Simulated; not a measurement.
**HF/3-21G run of GaCl3 (SMILES [Cl][Ga]([Cl])[Cl])**

Aim: the vertical ionisation energy of GaCl3 at HF/3-21G, from 2 runs. 

Program for the calculation: unnamed code.

23 further runs of the same task are left out: 1 that didn't finish, 22 set aside as unsound or not needed.

**What is known from experiment.**

**Q: Which species do the values describe?**
A: They describe the GaCl$_3$ monomer in the gas, a planar molecule of $D_{3h}$ symmetry [2]. The vapour can also hold the chlorine-bridged dimer Ga$_2$Cl$_6$, whose bond lengths and frequencies are different and should not be compared with these.

**Q: How long is the Ga–Cl bond?**
A: Gas electron diffraction gives $2.110$ Å, a compiled value [2]. Vibrational averaging makes a diffraction distance of this kind slightly longer than the equilibrium bond length, and the more so in a hot vapour, so a calculated equilibrium length should come out somewhat shorter.

**Q: What are the vibrational frequencies?**
A: Compiled values for the gaseous monomer are $382\ \mathrm{cm^{-1}}$ for $\nu_1$ ($A_1'$), $145\ \mathrm{cm^{-1}}$ for $\nu_2$ ($A_2''$), $450\ \mathrm{cm^{-1}}$ for $\nu_3$ ($E'$) and $128\ \mathrm{cm^{-1}}$ for $\nu_4$ ($E'$) [3]. All four are old values, and that for $\nu_3$ appears to be rounded, so it is the loosest guide of the set. They are observed frequencies, not harmonic ones.

**Q: What does photoelectron spectroscopy show?**
A: Six bands are listed for the gas, with positions that are vertical ionisation energies. Four are assigned to chlorine $\pi$ orbitals, at $11.96$, $12.30$, $12.44$ and $13.20$ eV, and two to $\sigma$ bonding orbitals, at $13.96$ and $16.44$ eV [1]. The second and third bands lie only $0.14$ eV apart, so their order is a delicate matter for a calculation.

**Q: How closely should a calculation match these numbers?**
A: As compiled values, they suit a check of the general structure, the order of the modes and the pattern of ionisation energies, rather than a fine test of method.

Sources

[1] a printed reference work, on photoelectron spectra of gaseous metal halides and oxides
[2] a printed reference work, on gas-phase structures of small inorganic molecules
[3] a printed reference work, on vibrational frequencies of planar XY3 molecules and ions

This is context; the session makes no direct comparison.

## (1) The system as given

GaCl3: 4 atoms, total charge 0, spin state singlet. SMILES: `[Cl][Ga]([Cl])[Cl]`. The shape is that of a PBE0-D4/def2-TZVP optimisation.

Bond lengths: Cl1–Ga2 2.112 Å, Ga2–Cl3 2.112 Å, Ga2–Cl4 2.112 Å. Angles: Cl1–Ga2–Cl3 120.0°, Cl1–Ga2–Cl4 120.0°, Cl3–Ga2–Cl4 120.0°.

## (2) A single-point energy at HF/3-21G

molecule.yaml reads:

```yaml
crystal:
  periodic: [false, false, false]
  atoms:
    - {symbol: Cl, position_ang: [0.866700, 0.371400, 1.887500]}
    - {symbol: Ga, position_ang: [0.013800, -0.015100, -0.005100]}
    - {symbol: Cl, position_ang: [-0.090300, -1.995000, -0.731600]}
    - {symbol: Cl, position_ang: [-0.734700, 1.578300, -1.171100]}
basis:
  gaussian: {orbitals: 3-21G-spherical.json}
accuracy: high
output: {orbitals: {seedname: orbitals}}
hamiltonian: {xc: hf}
```

The basis set 3-21G is read from a file made from the Basis Set Exchange's data (not shown).

Command:

```
dft run molecule.yaml --threads 1 --pin off --max-ram 3480MiB --events-out events.jsonl --progress --plain --runs-dir runs
```

What it wrote:

```text
Warning: RAYON_NUM_THREADS=1 ignored (pool sized by the plan → 1); use --threads N
Functional definition: HF
  name "HF"
  exchange = exact_x
  correlation = 0
1180 factors; integrals over basis functions are off by at most 3.8e-9 eV
mean field evaluation 1: about -89413.0388 eV, gradient 1.8e1 eV
mean field evaluation 2: about -89413.0574 eV, gradient 1.8e1 eV
mean field evaluation 4: about -89414.4106 eV, gradient 9.2e-1 eV
mean field evaluation 8: about -89414.4157 eV, gradient 3.3e-4 eV
mean field -89414.41565324 eV, -3285.9191679889 hartree, gradient 1.7e-8 eV, S^2 0.000000; 0 other end points of the search recorded, 0 dependent functions left out
reference -89414.41565324 eV, -3285.9191679889 hartree; 41, 41 occupied and 20, 20 virtual orbitals, 1180 factors
Total energy: -89414.41565324 eV, -3285.9191679889 hartree
```

Run time: 2.2 s. Hardware: 1 thread of Arm Neoverse N1, shared host; peak memory 0.16 GiB.

## (3) The doublet cation

run.yaml reads:

```yaml
crystal:
  periodic: [false, false, false]
  atoms:
    - {symbol: Cl, position_ang: [0.866700, 0.371400, 1.887500]}
    - {symbol: Ga, position_ang: [0.013800, -0.015100, -0.005100]}
    - {symbol: Cl, position_ang: [-0.090300, -1.995000, -0.731600]}
    - {symbol: Cl, position_ang: [-0.734700, 1.578300, -1.171100]}
basis:
  gaussian: {orbitals: 3-21G-spherical.json}
total_charge: 1
magnetization: {spin_polarized: true, initial_magnetization: 1}
hamiltonian: {xc: hf}
accuracy: high
output: {orbitals: {seedname: orbitals}}
```

The basis set 3-21G is read from a file made from the Basis Set Exchange's data (not shown).

Command:

```
dft run run.yaml --threads 1 --pin off --max-ram 3480MiB --events-out events.jsonl --progress --plain --runs-dir runs
```

What it wrote (excerpt; [...] marks lines left out):

```text
Warning: RAYON_NUM_THREADS=1 ignored (pool sized by the plan → 1); use --threads N
Functional definition: HF
  name "HF"
[...]
1180 factors; integrals over basis functions are off by at most 3.8e-9 eV
[...]
mean field -89402.59870437 eV, -3285.4849031277 hartree, gradient 1.5e-8 eV, S^2 0.752740; 7 other end points of the search recorded, 0 dependent functions left out
reference -89402.59870437 eV, -3285.4849031277 hartree; 41, 40 occupied and 20, 21 virtual orbitals, 1180 factors
Total energy: -89402.59870437 eV, -3285.4849031277 hartree
```

Run time: 23 s. Hardware: 1 thread of Arm Neoverse N1, shared host; peak memory 0.25 GiB.

## (4) What came out

Level: HF/3-21G.

```
                                          quantity           value
                       singlet GaCl3: total energy  -3285.91917 Eh
                        singlet GaCl3: HOMO energy       -13.19 eV
                        singlet GaCl3: LUMO energy         0.76 eV
                      singlet GaCl3: HOMO–LUMO gap        13.95 eV
                      doublet cation: total energy  -3285.48490 Eh
doublet cation: HOMO energy (highest over α and β)       -17.89 eV
 doublet cation: LUMO energy (lowest over α and β)       -10.36 eV
                              doublet cation: ⟨S²⟩           0.753
vertical ionisation energy (to the doublet cation)       11.817 eV
```

What this shows: The vertical ionisation energy comes to 11.82 eV (1140 kJ/mol). The negative HOMO energy of the first species, 13.19 eV, lies 1.37 eV above that difference.
